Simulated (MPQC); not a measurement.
# Cl2 (chlorine) at 3 levels

Aim: a comparison of 3 runs (HF/STO-3G, PBE0/def2-SVP, PBE/def2-SVPD) of Cl2 (chlorine). 

The results are computed with MPQC 2.3.1.

**What is known from experiment.**

Molecular chlorine, $\mathrm{Cl_2}$: measured properties

Chlorine is a diatomic gas under ordinary conditions. The values below are compiled ones from reference works and describe the gaseous molecule.

Spectroscopy gives an equilibrium bond length of $0.1989\ \mathrm{nm}$ [7]. Another compilation has $1.99\ \text{Å}$ [2], and an old value from band spectra is $1.98\ \text{Å}$ [8]. The harmonic constant of the stretching vibration is listed as $559.7\ \mathrm{cm^{-1}}$ [2]. An older spectroscopic value of $564.9\ \mathrm{cm^{-1}}$ [7] is doubtful, since it lies above the usual harmonic constant of about $560\ \mathrm{cm^{-1}}$, and the observed fundamental is lower still.

The spectroscopic dissociation energy $D_0$ is $2.481\ \mathrm{eV}$ [7]. The bond dissociation energy at $298\ \mathrm{K}$, from thermochemical data, is $58.2\ \mathrm{kcal/mol}$ [5], or about $2.5\ \mathrm{eV}$; the same figure is also tabulated simply as the bond energy [6]. The value at $298\ \mathrm{K}$ is expected to exceed $D_0$ by about $0.04\ \mathrm{eV}$, because it includes the thermal enthalpy of the atoms and the molecule. A static calculation without spin-orbit coupling should give a well deeper than $D_0$ by roughly $0.1\ \mathrm{eV}$, about one third of it from zero-point energy and the rest from the spin-orbit lowering of the two free atoms.

The first ionization energy is given as $11.48 \pm 0.01\ \mathrm{eV}$ [1] and as $11.50\ \mathrm{eV}$ [2]. For the electron affinity there are two older values, $2.44\ \mathrm{eV}$ [13] and $2.5\ \mathrm{eV}$ [12]. Both are close to the accepted adiabatic affinity of about $2.4\ \mathrm{eV}$; the vertical affinity is much smaller, as the bond lengthens considerably in the anion.

The mean polarizability volume is $4.50\ \text{Å}^3$ from molar refraction [11]. Other compiled values are $4.6 \times 10^{-30}\ \mathrm{m^3}$ [10] and an older $46.1 \times 10^{-25}\ \mathrm{cm^3}$ [9], which agree with each other at about $4.6\ \text{Å}^3$.

The molar heat capacity of the gas at constant pressure is $34.13\ \mathrm{J\,K^{-1}\,mol^{-1}}$ at $288.15\ \mathrm{K}$ and $1\ \mathrm{atm}$ [4]. At constant volume it is $6.01\ \mathrm{cal\,K^{-1}\,mol^{-1}}$ at room temperature [3], slightly below the usual value of roughly $6.1$ in the same unit.

Sources

[1] a printed reference work, on ionization potentials of molecular species
[2] a printed reference work, on atomic polarizabilities and spectroscopic constants of diatomic molecules
[3] a printed reference work, on kinetic theory and specific heats of gases
[4] a printed reference work, on heat capacities of gases and energy equipartition
[5] a printed reference work, on bond dissociation energies of gaseous molecules
[6] a printed reference work, on lone pairs, electronegativity and diatomic bond energies
[7] a printed reference work, on molecular spectroscopy data for small molecules
[8] a printed reference work, on interatomic potentials and constants of diatomic molecules
[9] a printed reference work, on high-pressure gas chromatography with supercritical mobile phases
[10] a printed reference work, on induced dipole interactions and molecular polarizabilities
[11] a printed reference work, on dipole moments and polarizabilities of small molecules
[12] a printed reference work, on ionization and excitation processes in gas plasmas
[13] a printed reference work, on molecular dipole moments, polarizabilities and electron affinities

This is context; the session makes no direct comparison.

## (1) Starting point

Cl2: 2 atoms, total charge 0, spin state singlet. As SMILES, `ClCl`. The coordinates come from a GFN2-xTB relaxation.

Bond lengths: Cl1–Cl2 2.016 Å.

## (2) Energy and gradient at HF/STO-3G (run 1)

The input, run.in:

```
% Cl2
molecule<Molecule>: (
   symmetry = c1
   unit = angstrom
   { atoms geometry } = {
      Cl [ 0.859850      -0.286310       0.440860 ]
      Cl [ -0.859850       0.286310      -0.440860 ]
   }
)
basis<GaussianBasisSet>: (
   name = "STO-3G"
   molecule = $:molecule
   basisdir = "."
   puream = yes
)
mpqc: (
   checkpoint = no
   savestate = no
   restart = no
   do_energy = yes
   do_gradient = yes
   optimize = no
   mole<CLHF>: (
      molecule = $:molecule
      basis = $:basis
      total_charge = 0
      memory = 1000000000
      print_evals = yes
      print_npa = yes
      maxiter = 120
      value_accuracy = 1e-08
      guess_wavefunction<CLHF>: (
         molecule = $:molecule
         total_charge = 0
         memory = 1000000000
         value_accuracy = 1e-3
         basis<GaussianBasisSet>: (
            name = "MINI (Huzinaga)"
            molecule = $:molecule
         )
      )
   )
)
```

The basis set STO-3G is read from a file made from the Basis Set Exchange's data (not shown).

Launch:

```console
$ mpqc -o run.out run.in
```

What it wrote:

```text
MPQC: Massively Parallel Quantum Chemistry
[...]
  LUMO is    18   A =   0.121721
  total scf energy = -909.1138225256
[...]
Value of the MolecularEnergy: -909.1138225256
  Gradient of the MolecularEnergy:
      1   -0.0268846755
      2    0.0089519701
      3   -0.0137842392
      4    0.0268846755
      5   -0.0089519701
      6    0.0137842392
  Function Parameters:
    value_accuracy    = 7.579720e-10 (1.000000e-08) (computed)
    gradient_accuracy = 7.579720e-08 (1.000000e-06) (computed)
    hessian_accuracy  = 0.000000e+00 (1.000000e-04)
[...]
      symmetry = c1
[...]
```

Wall time 0.12 s (1 thread of Arm Neoverse V2, shared host).

## (3) Energy and gradient at PBE0/def2-SVP (run 2)

The input, run.in:

```
% Cl2
molecule<Molecule>: (
    symmetry = c1
    unit = angstrom
    { atoms geometry } = {
        Cl [ 0.859850 -0.286310 0.440860 ]
        Cl [ -0.859850 0.286310 -0.440860 ]
    }
)
basis<GaussianBasisSet>: (
    name = "def2-SVP"
    molecule = $:molecule
    basisdir = "."
    puream = yes
)
mpqc: (
    checkpoint = no
    savestate = no
    restart = no
    do_energy = yes
    do_gradient = yes
    optimize = no
    mole<CLKS>: (
        molecule = $:molecule
        basis = $:basis
        total_charge = 0
        memory = 1000000000
        print_evals = yes
        print_npa = yes
        maxiter = 120
        value_accuracy = 1e-08
        functional<SumDenFunctional>: (
            a0 = 0.25
            coefs = [ 0.75 1 ]
            funcs: [ <PBEXFunctional>: () <PBECFunctional>: () ]
        )
        integrator<RadialAngularIntegrator>: ( grid = xfine )
        guess_wavefunction<CLHF>: (
            molecule = $:molecule
            total_charge = 0
            memory = 1000000000
            value_accuracy = 1e-3
            basis<GaussianBasisSet>: (
                name = "STO-3G"
                molecule = $:molecule
            )
        )
    )
)
```

The basis set def2-SVP is read from a file made from the Basis Set Exchange's data (not shown).

Launch:

```console
$ mpqc run.in > run.out
```

What it wrote:

```text
MPQC: Massively Parallel Quantum Chemistry
[...]
  Integrated electron density error = 0.000342010764
  iter     1 energy = -919.4828883448 delta = 3.08525e-01
  Integrated electron density error = -0.000026412243
  iter     2 energy = -919.7512267228 delta = 4.81842e-02
[...]
  Integrated electron density error = 0.000000237467
  iter     8 energy = -919.7620627544 delta = 9.59044e-07
  Integrated electron density error = 0.000000237468
  iter     9 energy = -919.7620627544 delta = 1.52802e-07
  Integrated electron density error = 0.000000237467
  iter    10 energy = -919.7620627544 delta = 3.40270e-08
[...]
  LUMO is    18   A =  -0.114580
  total scf energy = -919.7620627544
[...]
  Integrated electron density error = 0.000000237245
  Total Gradient:
[...]
Value of the MolecularEnergy: -919.7620627544
  Gradient of the MolecularEnergy:
      1   -0.0030211998
      2    0.0010055846
      3   -0.0015501376
      4    0.0030211998
      5   -0.0010055846
      6    0.0015501376
  Closed Shell Kohn-Sham (CLKS) Parameters:
    Function Parameters:
      value_accuracy    = 9.487496e-09 (1.000000e-08) (computed)
      gradient_accuracy = 9.487496e-07 (1.000000e-06) (computed)
      hessian_accuracy  = 0.000000e+00 (1.000000e-04)
[...]
        symmetry = c1
[...]
```

It took 3 s on 1 thread of Arm Neoverse V2, shared host.

## (4) Energy and gradient at PBE/def2-SVPD (run 3)

The input, mol.in:

```
% emacs should use -*- KeyVal -*- mode
molecule<Molecule>: (
   symmetry = c1
   unit = bohr
   { atoms geometry } = {
      Cl [ 1.62488101    -0.54104749     0.83310466 ]
      Cl [ -1.62488101     0.54104749    -0.83310466 ]
   }
)
basis<GaussianBasisSet>: (
   name = "def2-SVPD"
   molecule = $:molecule
   basisdir = "."
   puream = yes
)
mpqc: (
   checkpoint = no
   savestate = no
   restart = no
   do_energy = yes
   do_gradient = yes
   optimize = no
   mole<CLKS>: (
      molecule = $:molecule
      basis = $:basis
      total_charge = 0
      memory = 1000000000
      print_evals = yes
      print_npa = yes
      maxiter = 120
      value_accuracy = 1e-08
      functional<StdDenFunctional>: ( name = "PBE" )
      integrator<RadialAngularIntegrator>: ( grid = xfine )
      guess_wavefunction<CLHF>: (
         molecule = $:molecule
         total_charge = 0
         memory = 1000000000
         value_accuracy = 1e-3
         basis<GaussianBasisSet>: (
            name = "STO-3G"
            molecule = $:molecule
         )
      )
   )
)
```

The basis set def2-SVPD is read from a file made from the Basis Set Exchange's data (not shown).

Launch:

```console
$ mpqc mol.in > mol.out
```

What it wrote:

```text
MPQC: Massively Parallel Quantum Chemistry
[...]
  Integrated electron density error = 0.000429010976
  iter     1 energy = -919.3606329866 delta = 2.12610e-01
  Integrated electron density error = -0.000014795594
  iter     2 energy = -919.6851091247 delta = 5.78257e-02
[...]
  Integrated electron density error = 0.000000237374
  iter    21 energy = -919.7055869722 delta = 6.72589e-08
  Integrated electron density error = 0.000000237374
  iter    22 energy = -919.7055869722 delta = 2.48838e-08
  Integrated electron density error = 0.000000237375
  iter    23 energy = -919.7055869722 delta = 1.40953e-08
[...]
  LUMO is    18   A =  -0.172655
  total scf energy = -919.7055869722
[...]
  Integrated electron density error = 0.000000232963
  Total Gradient:
[...]
Value of the MolecularEnergy: -919.7055869722
  Gradient of the MolecularEnergy:
      1   -0.0121836964
      2    0.0040567075
      3   -0.0062484277
      4    0.0121836964
      5   -0.0040567075
      6    0.0062484277
  Closed Shell Kohn-Sham (CLKS) Parameters:
    Function Parameters:
      value_accuracy    = 5.707130e-09 (1.000000e-08) (computed)
      gradient_accuracy = 5.707130e-07 (1.000000e-06) (computed)
      hessian_accuracy  = 0.000000e+00 (1.000000e-04)
[...]
        symmetry = c1
[...]
```

Wall time 16 s (1 thread of Arm Neoverse V2, shared host); peak memory 0.21 GiB.

## (5) Overview of the runs

```
run          level   starting guess  integration grid  energy (Eh)  HOMO energy (eV)  LUMO energy (eV)  HOMO–LUMO gap (eV)  wall time
  1      HF/STO-3G  MINI (Huzinaga)                 –  -909.113823            -11.12              3.31               14.43     0.12 s
  2  PBE0/def2-SVP           STO-3G             xfine  -919.762063             -8.58             -3.12                5.46        3 s
  3  PBE/def2-SVPD           STO-3G             xfine  -919.705587             -7.50             -4.70                2.80       16 s
```

## (6) Summary of results

| quantity | value |
| --- | --- |
| run 3: total energy | -919.70559 Eh |
| run 3: HOMO energy | -7.50 eV |
| run 3: LUMO energy | -4.70 eV |
| run 3: HOMO–LUMO gap | 2.80 eV |
| run 3: largest force on an atom | 0.734 eV/Å |

**Reading.** The HOMO–LUMO gap runs from 2.80 eV (PBE/def2-SVPD) to 14.43 eV (HF/STO-3G). The two ends differ in method and basis. Totals of different functionals can't be ranked against each other. In run 1 the basis is minimal, so the values are rough. All runs together took 19 s, the longest 16 s.
